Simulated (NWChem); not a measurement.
# UTPSS-D3(BJ)/pcseg-1 (DKH3) run of ClGa (SMILES [Cl][Ga])

Wanted: energy and forces of ClGa. 

Program for the calculation: NWChem 7.3.0.

**What is known from experiment.**

Q: How long is the bond?
A: Electronic spectroscopy of the gaseous diatomic gives an equilibrium length r_e of 2.2017 Å for ⁶⁹Ga³⁵Cl in its ¹Σ ground state, as compiled in a reference work [1].

Q: What is the vibrational frequency?
A: The compiled harmonic wavenumber ω_e is 365.3 cm⁻¹ for the same isotopologue and state, also from electronic spectroscopy [1]. It is the harmonic constant, not the observed fundamental.

Q: How strong is the bond?
A: The compiled dissociation energy D₀ of ⁶⁹Ga³⁵Cl is 475 kJ/mol [1]. An older compilation gives 4.9 eV [2], which is the same within rounding. A well depth calculated without spin-orbit coupling should lie above D₀ by roughly 12 kJ/mol, about 2 from zero-point energy and 10 from the spin-orbit lowering of the separated atoms.

Q: Where does the molecule absorb in the ultraviolet?
A: Molecular absorption spectrometry of the gas uses a band at 248.2 nm [2].

Q: What are the nuclear quadrupole couplings?
A: For gallium, a compiled microwave value of e²Qq is −84.7 MHz [3]; a second compilation lists the same magnitude, without the sign, for ⁶⁹Ga [4]. It is an old value and outdated: later work gives a larger magnitude, roughly 92 MHz. For chlorine, the compiled microwave value is −20 MHz [3], also old and doubtful, since later work gives a smaller magnitude.

Sources

[1] a printed reference work, on Group 13 diatomic hydrides and halides
[2] a printed reference work, on molecular absorption spectrometry of diatomic metal halides
[3] a printed reference work, on nuclear quadrupole coupling in group III compounds
[4] a printed reference work, on nuclear quadrupole resonance data for metal compounds

The runs below aren't set against these values.

### 1 The structure to begin with

ClGa: 2 atoms, total charge 0, spin state singlet. As SMILES, `[Cl][Ga]`. Geometry: a GFN2-xTB relaxation, a rough one for these elements and not checked as a minimum.

Bond lengths: Cl1–Ga2 2.169 Å.

### 2 Energy and gradient at UTPSS-D3(BJ)/pcseg-1 (DKH3)

Input file mymol.nw:

```
echo
start mymol
memory total 2200 mb

geometry units atomic noautosym nocenter noautoz
   Cl   0.00000000   0.00000000   0.00000000
   Ga   0.00000000   0.00000000   4.09806007
end

basis "ao basis" spherical bse
   * library pcseg-1
end

relativistic
   douglas-kroll dk3
end

dft
   xc xtpss03 ctpss03
   odft
   disp vdw 4
   grid fine
   iterations 100
   mulliken
end

task dft gradient
```

The run is started by

```bash
$ nwchem mymol.nw > mymol.out
```

Standard output:

```text
============================== echo of input deck ==============================
echo
start mymol
memory total 2200 mb

geometry units atomic noautosym nocenter noautoz
   Cl   0.00000000   0.00000000   0.00000000
   Ga   0.00000000   0.00000000   4.09806007
end

basis "ao basis" spherical bse
   * library pcseg-1
end

relativistic
   douglas-kroll dk3
end

dft
   xc xtpss03 ctpss03
   odft
   disp vdw 4
   grid fine
   iterations 100
   mulliken
end

task dft gradient
================================================================================

             Northwest Computational Chemistry Package (NWChem) 7.3.0
             --------------------------------------------------------

           Job information
           ---------------

    nwchem branch   = 7.3.0
    use scalapack   = T
    input           = mymol.nw
    prefix          = mymol.
    data base       = ./mymol.db
    status          = startup
    nproc           =        1

           Memory information
           ------------------

    heap     =     72089596 doubles =      550.0 Mbytes
    stack    =     72089601 doubles =      550.0 Mbytes
    global   =    144179200 doubles =     1100.0 Mbytes (distinct from heap & stack)
    total    =    288358397 doubles =     2200.0 Mbytes
    verify   = yes
    hardfail = no

[... 99 lines left out ...]
          Convergence on energy requested:  1.00D-06
[... 1 line left out ...]
          Convergence on gradient requested:  5.00D-04
[... 19 lines left out ...]
          Convergence Information
[... 2 lines left out ...]
          total energy or number of iterations.
[... 37 lines left out ...]
 1-e energy   =   -3591.475578
[... 33 lines left out ...]
   convergence    iter        energy       DeltaE   RMS-Dens  Diis-err    time
[... 13 lines left out ...]
      One electron energy =    -3592.613159594699
[... 1 line left out ...]
    Exchange-Corr. energy =     -103.355021713414
[... 8 lines left out ...]
                    DFT Final Alpha Molecular Orbital Analysis
[... 712 lines left out ...]
          Convergence on energy requested:  1.00D-06
[... 1 line left out ...]
          Convergence on gradient requested:  5.00D-04
[... 19 lines left out ...]
          Convergence Information
[... 2 lines left out ...]
          total energy or number of iterations.
[... 24 lines left out ...]
                              Douglas-Kroll gradients
                              -----------------------

            The Douglas-Kroll correction to the gradient is
            computed numerically and added to the analytical
            non-relativistic gradients.

                         NWChem Numerical Gradients Module
                         ---------------------------------

 No. of totally-symmetric internal modes =   1

 Finite difference step  1.00000D-02
 Use five point formula F

 step     1 energy         -15.89676770
 step    -1 energy         -15.89676499
            gradient        -0.000135

                         DOUGLAS-KROLL CORRECTION TO ENERGY GRADIENTS

    atom               coordinates                        gradient
                 x          y          z           x          y          z
   1 Cl      0.000000   0.000000   0.000000    0.000000   0.000000   0.000096
   2 Ga      0.000000   0.000000   4.098060    0.000000   0.000000  -0.000096

                         DFT ENERGY GRADIENTS

    atom               coordinates                        gradient
                 x          y          z           x          y          z
   1 Cl      0.000000   0.000000   0.000000    0.000000  -0.000000   0.020308
   2 Ga      0.000000   0.000000   4.098060   -0.000000   0.000000  -0.020308

                 ----------------------------------------
                 |  Time  |  1-e(secs)   |  2-e(secs)   |
                 ----------------------------------------
                 |  CPU   |       1.55   |       1.34   |
                 ----------------------------------------
                 |  WALL  |       1.55   |       1.34   |
                 ----------------------------------------

 Task  times  cpu:       16.3s     wall:       16.3s
 Total times  cpu:       16.3s     wall:       16.3s
```

Wall time 17 s (1 thread of Intel Xeon 6975P-C (Granite Rapids), shared host); peak memory 0.12 GiB.

### 3 What came out

At UTPSS-D3(BJ)/pcseg-1 (DKH3):

| quantity | value |
| --- | --- |
| total energy | -2400.63132 Eh |
| dipole moment | 2.21 D |
| HOMO energy | -6.61 eV |
| LUMO energy | -2.30 eV |
| HOMO–LUMO gap | 4.31 eV |
| dispersion energy | -4.46 kJ/mol |
| largest force on an atom | 1.044 eV/Å |

The largest force is 1.04 eV/Å: the shape isn't a stationary point for this species at this level. The basis was contracted for non-relativistic atoms, which limits what the relativistic Hamiltonian can do in the core.
